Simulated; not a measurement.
ClNO₂ (SMILES `O=[N+]([O-])Cl`) in the gas phase. Isolated molecule at its PBE0-D4/def2-TZVP geometry; functionals in def2-TZVPP unless another set is named (B3LYP with VWN-RPA, HSE06 in its plane-wave form), frozen cores in correlated methods, CBS from the def2 triple- and quadruple-zeta sets. Differences are taken before rounding.

```xyz
4

O    -0.901   -0.498    0.771
N    -0.203   -0.057   -0.072
O    -0.377    0.142   -1.222
Cl    1.482    0.412    0.522
```

How do functionals and wavefunction methods compare with experiment for the enthalpy of formation of the gas?

Computed from the atomization enthalpy at 298.15 K (harmonic PBE0-D4 terms, -20.6 kJ/mol) and tabulated enthalpies of the gaseous atoms (Cl 121.3, N 472.4, O 249.2 kJ/mol).

```json
{"level": "LDA (SPW92)", "ΔfH (kJ/mol)": "-497.3", "error (kJ/mol)": "-509.8", "error with the atoms' spin–orbit term (kJ/mol)": "-505.6"}
{"level": "PBE-D4", "ΔfH (kJ/mol)": "-204.1", "error (kJ/mol)": "-216.6", "error with the atoms' spin–orbit term (kJ/mol)": "-212.3"}
{"level": "revPBE-D4", "ΔfH (kJ/mol)": "-125.5", "error (kJ/mol)": "-138.0", "error with the atoms' spin–orbit term (kJ/mol)": "-133.7"}
{"level": "BLYP-D4", "ΔfH (kJ/mol)": "-118.3", "error (kJ/mol)": "-130.8", "error with the atoms' spin–orbit term (kJ/mol)": "-126.6"}
{"level": "r2SCAN-D4", "ΔfH (kJ/mol)": "-53.0", "error (kJ/mol)": "-65.5", "error with the atoms' spin–orbit term (kJ/mol)": "-61.2"}
{"level": "B97M-V", "ΔfH (kJ/mol)": "-28.2", "error (kJ/mol)": "-40.7", "error with the atoms' spin–orbit term (kJ/mol)": "-36.4"}
{"level": "PBE0-D4", "ΔfH (kJ/mol)": "-27.1", "error (kJ/mol)": "-39.6", "error with the atoms' spin–orbit term (kJ/mol)": "-35.3"}
{"level": "B3LYP-D4", "ΔfH (kJ/mol)": "-12.3", "error (kJ/mol)": "-24.8", "error with the atoms' spin–orbit term (kJ/mol)": "-20.6"}
{"level": "HSE06-D4", "ΔfH (kJ/mol)": "-31.0", "error (kJ/mol)": "-43.5", "error with the atoms' spin–orbit term (kJ/mol)": "-39.3"}
{"level": "BHLYP-D4", "ΔfH (kJ/mol)": "203.0", "error (kJ/mol)": "+190.5", "error with the atoms' spin–orbit term (kJ/mol)": "+194.8"}
{"level": "CAM-B3LYP-D4", "ΔfH (kJ/mol)": "3.4", "error (kJ/mol)": "-9.1", "error with the atoms' spin–orbit term (kJ/mol)": "-4.9"}
{"level": "ωB97X-V", "ΔfH (kJ/mol)": "-10.0", "error (kJ/mol)": "-22.5", "error with the atoms' spin–orbit term (kJ/mol)": "-18.2"}
{"level": "ωB97M-V", "ΔfH (kJ/mol)": "-2.0", "error (kJ/mol)": "-14.5", "error with the atoms' spin–orbit term (kJ/mol)": "-10.2"}
{"level": "B2PLYP", "ΔfH (kJ/mol)": "9.5", "error (kJ/mol)": "-3.0", "error with the atoms' spin–orbit term (kJ/mol)": "+1.3"}
{"level": "HF/def2-TZVPP", "ΔfH (kJ/mol)": "883.5", "error (kJ/mol)": "+871.0", "error with the atoms' spin–orbit term (kJ/mol)": "+875.3"}
{"level": "MP2/def2-TZVPP", "ΔfH (kJ/mol)": "-28.1", "error (kJ/mol)": "-40.6", "error with the atoms' spin–orbit term (kJ/mol)": "-36.4"}
{"level": "CCSD/def2-TZVPP", "ΔfH (kJ/mol)": "177.1", "error (kJ/mol)": "+164.6", "error with the atoms' spin–orbit term (kJ/mol)": "+168.8"}
{"level": "CCSD(T)/def2-SVP", "ΔfH (kJ/mol)": "156.1", "error (kJ/mol)": "+143.6", "error with the atoms' spin–orbit term (kJ/mol)": "+147.8"}
{"level": "CCSD(T)/def2-TZVPP", "ΔfH (kJ/mol)": "87.6", "error (kJ/mol)": "+75.1", "error with the atoms' spin–orbit term (kJ/mol)": "+79.3"}
{"level": "CCSD(T)/def2-QZVPP", "ΔfH (kJ/mol)": "46.7", "error (kJ/mol)": "+34.2", "error with the atoms' spin–orbit term (kJ/mol)": "+38.5"}
{"level": "CCSD(T)/CBS(def2)", "ΔfH (kJ/mol)": "19.2", "error (kJ/mol)": "+6.7", "error with the atoms' spin–orbit term (kJ/mol)": "+11.0"}
```

The correlated rows leave the inner cores out, which matters more the more heavy atoms there are, and atoms without a core potential lack scalar relativity. CBS extrapolates CCSD(T) itself. Spin–orbit coupling is missing. By measured atomic levels (NIST) it lowers the free Cl, O atoms by 4.3 kJ/mol in all (net of the upper levels that are filled at 298 K, where the tabulated enthalpies count them), which would raise every computed enthalpy of formation by as much; the last column holds it. The functionals' rows hold a share of the basis: in def2-QZVPPD, which is larger and has diffuse functions, the values of PBE-D4, r2SCAN-D4, B3LYP-D4 and ωB97M-V move by -1.2 to +2.1 kJ/mol. T1 diagnostic (CCSD/def2-TZVPP): 0.020 for the molecule, at most 0.007 for the free atoms (Cl).

The measured value is 12.5 kJ/mol (nitryl chloride from elements at 298 K, evaluated thermochemical data; a printed reference work).

Wall times of runs on species here (4 atoms): revPBE-D4/def2-TZVPP single point, 1.1 s; PBE0-D4/def2-TZVPP single point, 1.3 s; r2SCAN-D4/def2-TZVPP single point, 2.2 s; wB97X-V/def2-TZVPP single point, 3.1 s; CCSD(T)/def2-TZVPP single point, 8 s; PBE0-D4/def2-TZVP vibrational analysis, 19 s. They ran on 2 threads of AMD EPYC 7R13. The hosts were shared with other jobs. The program was a development build.
